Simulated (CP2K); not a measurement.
# SiH4 (silane): MP2/cc-pVTZ

Aim: the energy change on altering one bond length of SiH4 (silane) at MP2/cc-pVTZ, from 2 runs. 

The calculation is run with CP2K 2026.2.

5 further runs of the same task are left out: 4 that didn't finish, 1 set aside as unsound or not needed.

**Experimental background.**

All values here are for the gas-phase molecule and come from reference works, so they suit general comparison rather than fine tests. The Si–H bond length is given as 1.480 ± 0.005 Å [3], with 1.479 Å [1] and 1.481 Å [2] beside it.

The vibrational fundamentals include the symmetric stretch ν₁ (a₁) at 2187.0 cm⁻¹, the antisymmetric stretch ν₃ (t₂) at 2190.6 cm⁻¹ and the bend ν₄ (t₂) at 914.2 cm⁻¹ [7]. Anharmonicity puts the observed stretches roughly 80 cm⁻¹ below harmonic frequencies, far more than the gap between the two.

The standard enthalpy of formation of the gas is 34.3 kJ/mol [4]; another compilation gives 8.2 kcal/mol at 298.15 K [6], which is the same value within rounding. Relative to a static reaction energy from solid silicon and H₂, zero-point motion raises the enthalpy by about 20 kJ/mol, and thermal terms at room temperature lower it by about 10 kJ/mol.

The first ionisation energy is 11.00 ± 0.02 eV [10]. This corresponds to the adiabatic threshold; vertical ionisation lies more than 1 eV higher, because the cation distorts strongly from the tetrahedral shape.

For the Si 2p core level, Rydberg series limits in soft X-ray absorption lie at 107.2 eV (2p₃/₂) and 107.8 eV (2p₁/₂) [9]. The difference of 0.6 eV is the spin-orbit splitting. Photoelectron spectroscopy gives a Si 2p binding energy of 107.1 eV [12], slightly below both limits.

Gas-kinetic measurements give Arrhenius activation energies for hydrogen abstraction. For attack by CF₃ they are 4.9 kcal/mol with SiH₄ and 6.0 kcal/mol with SiD₄; for CH₃ they are 6.9 and 8.2 kcal/mol [8]. Deuteration thus raises the activation energy by 1.1 and 1.3 kcal/mol, in the direction expected from the lower zero-point energy of the Si–D bond. These are fitted rate parameters, not classical barrier heights.

The remaining values are less secure. The bend ν₂ (e) is listed at 974.6 cm⁻¹ [7], a little above the usual value of about 970 cm⁻¹. Stretching frequencies of 2180 cm⁻¹ (symmetric) and 2183 cm⁻¹ (antisymmetric) [1] are old and several cm⁻¹ too low. A formation enthalpy of 30.54 kJ/mol [5] is likewise an older figure, below the now usual 34 kJ/mol. The average dipole polarizability of 5.44 × 10⁻²⁴ cm³ [11] is unusually high, the usual value being about 4.8 × 10⁻²⁴ cm³.

Sources

[1] a printed reference work, on XH stretching frequencies of simple hydrides
[2] a printed reference work, on equilibrium geometries of small hydride molecules
[3] a printed reference work, on bond lengths and angles of inorganic molecules
[4] a printed reference work, on standard thermodynamic data of inorganic substances
[5] a printed reference work, on standard thermochemical data of inorganic and organic substances
[6] a printed reference work, on standard thermochemical properties of inorganic compounds
[7] a printed reference work, on vibrational frequencies of small polyatomic molecules
[8] a printed reference work, on gas-phase hydrogen abstraction by radicals from silanes
[9] a printed reference work, on synchrotron absorption and photoionization spectroscopy of molecules
[10] a printed reference work, on ionisation energies of gas-phase atoms and small molecules
[11] a printed reference work, on average electric dipole polarizabilities of molecules
[12] a printed reference work, on core-level binding energies from photoelectron spectroscopy

This is context; the session makes no direct comparison.

## 1. The system as given

SiH4: 5 atoms, total charge 0, spin state singlet. As SMILES, `[SiH4]`. The shape is that of a PBE0-D4/def2-TZVP optimisation.

Bond lengths: Si1–H2 1.485 Å, Si1–H3 1.485 Å, Si1–H4 1.485 Å, Si1–H5 1.485 Å. Angles: H2–Si1–H3 109.5°, H2–Si1–H4 109.5°, H2–Si1–H5 109.5°, H3–Si1–H4 109.5°, H3–Si1–H5 109.5°, H4–Si1–H5 109.5°.

## 2. A single-point energy at MP2/cc-pVTZ

molecule.inp

```
&GLOBAL
    PROJECT molecule
    RUN_TYPE ENERGY
    PRINT_LEVEL MEDIUM
&END GLOBAL
&FORCE_EVAL
    METHOD QUICKSTEP
    &DFT
        BASIS_SET_FILE_NAME ./cc_pvtz.basis
        POTENTIAL_FILE_NAME POTENTIAL
        &QS
            METHOD GAPW
            EPS_DEFAULT 1.0E-10
        &END QS
        &MGRID
            CUTOFF 280
            REL_CUTOFF 50
            NGRIDS 4
        &END MGRID
        &POISSON
            PERIODIC NONE
            POISSON_SOLVER MULTIPOLE
        &END POISSON
        &SCF
            SCF_GUESS ATOMIC
            EPS_SCF 1.0E-07
            MAX_SCF 100
            ADDED_MOS 5
            &DIAGONALIZATION
                ALGORITHM STANDARD
            &END DIAGONALIZATION
            &MIXING
                METHOD DIRECT_P_MIXING
                ALPHA 0.4
            &END MIXING
        &END SCF
        &XC
            &XC_FUNCTIONAL NONE
            &END XC_FUNCTIONAL
            &HF
                FRACTION 1
                &SCREENING
                    EPS_SCHWARZ 1.0E-10
                &END SCREENING
                &MEMORY
                    MAX_MEMORY 1050
                &END MEMORY
            &END HF
            &WF_CORRELATION
                &MP2
                    METHOD DIRECT_CANONICAL
                &END MP2
                MEMORY 900
            &END WF_CORRELATION
        &END XC
        &PRINT
            &MOMENTS
                PERIODIC F
                REFERENCE COM
                MAX_MOMENT 1
            &END MOMENTS
            &MO ON
                ENERGIES T
                OCCUPATION_NUMBERS T
                NDIGITS 6
                &EACH
                    QS_SCF 0
                &END EACH
                ADD_LAST NUMERIC
            &END MO
            &LOWDIN ON
            &END LOWDIN
            &HIRSHFELD OFF
            &END HIRSHFELD
        &END PRINT
    &END DFT
    &SUBSYS
        &CELL
            ABC 9.3 9.1 9.2
            PERIODIC NONE
        &END CELL
        &COORD
            Si     0.000000     0.000000    -0.000100
            H      0.967600    -0.688400     0.890900
            H     -1.331000     0.044900     0.656000
            H     -0.105100    -0.740300    -1.282600
            H      0.468500     1.383800    -0.264200
        &END COORD
        &TOPOLOGY
            &CENTER_COORDINATES
            &END CENTER_COORDINATES
        &END TOPOLOGY
        &KIND Si
            BASIS_SET cc-pVTZ
            POTENTIAL ALL
            LEBEDEV_GRID 194
            RADIAL_GRID 100
        &END KIND
        &KIND H
            BASIS_SET cc-pVTZ
            POTENTIAL ALL
            LEBEDEV_GRID 194
            RADIAL_GRID 100
        &END KIND
    &END SUBSYS
&END FORCE_EVAL
```

Started as:

```bash
$ OMP_NUM_THREADS=1 cp2k.psmp -i molecule.inp -o molecule.out
```

The log of the run, cut to the lines that bear on the results:

```text
CP2K| version string:                                       CP2K version 2026.2
[...]
 GLOBAL| Method name                                                        CP2K
[...]
 GLOBAL| Run type                                                         ENERGY
[...]
 DFT| Spin restricted Kohn-Sham (RKS) calculation                            RKS
 DFT| Multiplicity                                                             1
[...]
 DFT| Charge                                                                   0
[...]
 QS| Method:                                                                GAPW
[...]
 QS| Density cutoff [a.u.]:                                                140.0
[...]
 QS| Relative density cutoff [a.u.]:                                        25.0
[...]
                             - Atoms:                                          5
[...]
                             - Spherical basis functions:                     90
[...]
 Number of electrons:                                                         18
[...]
     1 P_Mix/Diag. 0.40E+00    9.2     0.76688832      -291.1574035277 -2.91E+02
[...]
    14 DIIS/Diag.  0.47E-07    0.3     0.00000002      -291.2606070108  1.14E-13
  *** SCF run converged in    14 steps ***
[...]
  Overlap energy of the core charge distribution:               0.00000012880157
  Self energy of the core charge distribution:               -131.30230308020512
  Core Hamiltonian energy:                                   -159.97883492712617
  Hartree energy:                                              30.74855912716376
  Exchange-correlation energy:                                  0.00000000000000
  Hartree-Fock Exchange energy:                               -21.77790039667100
[...]
                     Mulliken Population Analysis
 #  Atom  Element  Kind  Atomic population                           Net charge
       1     Si       1         13.799003                              0.200997
       2     H        2          1.050480                             -0.050480
       3     H        2          1.050186                             -0.050186
       4     H        2          1.050204                             -0.050204
       5     H        2          1.050128                             -0.050128
 # Total charge                             18.000000                  0.000000
[...]
  Dipole moment [Debye]
    X= -0.1589467E-02 Y=  0.2292886E-02 Z= -0.1973860E-02  Total=      0.0034176
[...]
 ENERGY| Total FORCE_EVAL ( QS ) energy [hartree]           -291.463135256992587
[...]
```

Wall time 23 s (1 thread of Arm Neoverse V1, shared host); peak memory 0.48 GiB.

## 3. The distorted shape, same level

qs.inp

```
&GLOBAL
    PROJECT qs
    RUN_TYPE ENERGY
    PRINT_LEVEL MEDIUM
&END GLOBAL

&FORCE_EVAL
    METHOD QUICKSTEP
    &DFT
        BASIS_SET_FILE_NAME ./cc_pvtz.basis
        POTENTIAL_FILE_NAME POTENTIAL
        # Quickstep
        &QS
            METHOD GAPW
            EPS_DEFAULT 1.0E-10
        &END QS
        &MGRID
            CUTOFF 280
            REL_CUTOFF 50
            NGRIDS 4
        &END MGRID
        # no periodic images
        &POISSON
            PERIODIC NONE
            POISSON_SOLVER MULTIPOLE
        &END POISSON
        &SCF
            SCF_GUESS ATOMIC
            EPS_SCF 1.0E-07
            MAX_SCF 150
            ADDED_MOS 5
            &DIAGONALIZATION
                ALGORITHM STANDARD
            &END DIAGONALIZATION
            &MIXING
                METHOD DIRECT_P_MIXING
                ALPHA 0.4
            &END MIXING
        &END SCF
        &XC
            &XC_FUNCTIONAL NONE
            &END XC_FUNCTIONAL
            # exact exchange
            &HF
                FRACTION 1
                &SCREENING
                    EPS_SCHWARZ 1.0E-10
                &END SCREENING
                &MEMORY
                    MAX_MEMORY 1050
                &END MEMORY
            &END HF
            # correlation from orbitals
            &WF_CORRELATION
                &MP2
                    METHOD DIRECT_CANONICAL
                &END MP2
                MEMORY 900
            &END WF_CORRELATION
        &END XC
        # extra output
        &PRINT
            &MOMENTS
                PERIODIC F
                REFERENCE COM
                MAX_MOMENT 1
            &END MOMENTS
            &MO ON
                ENERGIES T
                OCCUPATION_NUMBERS T
                NDIGITS 6
                &EACH
                    QS_SCF 0
                &END EACH
                ADD_LAST NUMERIC
            &END MO
            &LOWDIN ON
            &END LOWDIN
            &HIRSHFELD OFF
            &END HIRSHFELD
        &END PRINT
    &END DFT
    &SUBSYS
        &CELL
            ABC 9.3 10.2 9.2
            PERIODIC NONE
        &END CELL
        &COORD
            Si     4.831700     4.224750     4.795750
            H      5.799300     3.536350     5.686750
            H      3.500700     4.269650     5.451850
            H      4.726600     3.484450     3.513250
            H      5.674986     6.715550     4.320378
        &END COORD
        &KIND Si
            BASIS_SET cc-pVTZ
            POTENTIAL ALL
            LEBEDEV_GRID 194
            RADIAL_GRID 100
        &END KIND
        &KIND H
            BASIS_SET cc-pVTZ
            POTENTIAL ALL
            LEBEDEV_GRID 194
            RADIAL_GRID 100
        &END KIND
    &END SUBSYS
&END FORCE_EVAL
```

Started as:

```bash
$ OMP_NUM_THREADS=1 cp2k.psmp -i qs.inp > qs.out 2>&1
```

The log of the run, cut to the lines that bear on the results:

```text
CP2K| version string:                                       CP2K version 2026.2
[...]
 GLOBAL| Method name                                                        CP2K
[...]
 GLOBAL| Run type                                                         ENERGY
[...]
 DFT| Spin restricted Kohn-Sham (RKS) calculation                            RKS
 DFT| Multiplicity                                                             1
[...]
 DFT| Charge                                                                   0
[...]
 QS| Method:                                                                GAPW
[...]
 QS| Density cutoff [a.u.]:                                                140.0
[...]
 QS| Relative density cutoff [a.u.]:                                        25.0
[...]
                             - Atoms:                                          5
[...]
                             - Spherical basis functions:                     90
[...]
 Number of electrons:                                                         18
[...]
     1 P_Mix/Diag. 0.40E+00    8.6     0.71902184      -290.8939011530 -2.91E+02
[...]
    15 DIIS/Diag.  0.33E-07    0.3     0.00000004      -291.1224600320  3.98E-13
  *** SCF run converged in    15 steps ***
[...]
  Overlap energy of the core charge distribution:               0.00000009663141
  Self energy of the core charge distribution:               -131.30230308020512
  Core Hamiltonian energy:                                   -160.29328112140027
  Hartree energy:                                              31.06235466850759
  Exchange-correlation energy:                                  0.00000000000000
  Hartree-Fock Exchange energy:                               -21.58557080522611
[...]
                     Mulliken Population Analysis
 #  Atom  Element  Kind  Atomic population                           Net charge
       1     Si       1         13.766437                              0.233563
       2     H        2          1.009625                             -0.009625
       3     H        2          1.008548                             -0.008548
       4     H        2          1.009639                             -0.009639
       5     H        2          1.205751                             -0.205751
 # Total charge                             18.000000                 -0.000000
[...]
 ENERGY| Total FORCE_EVAL ( QS ) energy [hartree]           -291.330991941747811
[...]
```

Run time: 22 s. Hardware: 1 thread of Arm Neoverse V1, shared host; peak memory 0.52 GiB.

## 4. Outcome

Level: MP2/cc-pVTZ.

| quantity | value |
| --- | --- |
| first shape: total energy | -291.46314 Eh |
| first shape: dipole moment (of the density that the program reports) | 0.00 D |
| first shape: HOMO energy (Hartree–Fock orbitals) | -13.21 eV |
| first shape: LUMO energy (Hartree–Fock orbitals) | 4.18 eV |
| first shape: HOMO–LUMO gap (Hartree–Fock orbitals) | 17.40 eV |
| first shape: correlation energy | -202.5 mEh |
| distorted shape: total energy | -291.33099 Eh |
| distorted shape: dipole moment (of the density that the program reports) | 2.54 D |
| distorted shape: HOMO energy (Hartree–Fock orbitals) | -9.23 eV |
| distorted shape: LUMO energy (Hartree–Fock orbitals) | 0.34 eV |
| distorted shape: HOMO–LUMO gap (Hartree–Fock orbitals) | 9.58 eV |
| distorted shape: correlation energy | -208.5 mEh |
| energy change with the Si1–H5 bond stretched from 1.485 to 2.672 Å | 3.596 eV |

One bond (distorted shape) is far stretched, which a spin-restricted single reference describes badly; perturbation theory on it can break down and give far too much correlation. With the Si1–H5 bond stretched from 1.485 to 2.672 Å the energy rises by 3.60 eV (347 kJ/mol). The first shape isn't relaxed at this level, so the change isn't measured from a minimum. A restricted reference can't describe the breaking bond well at this length.
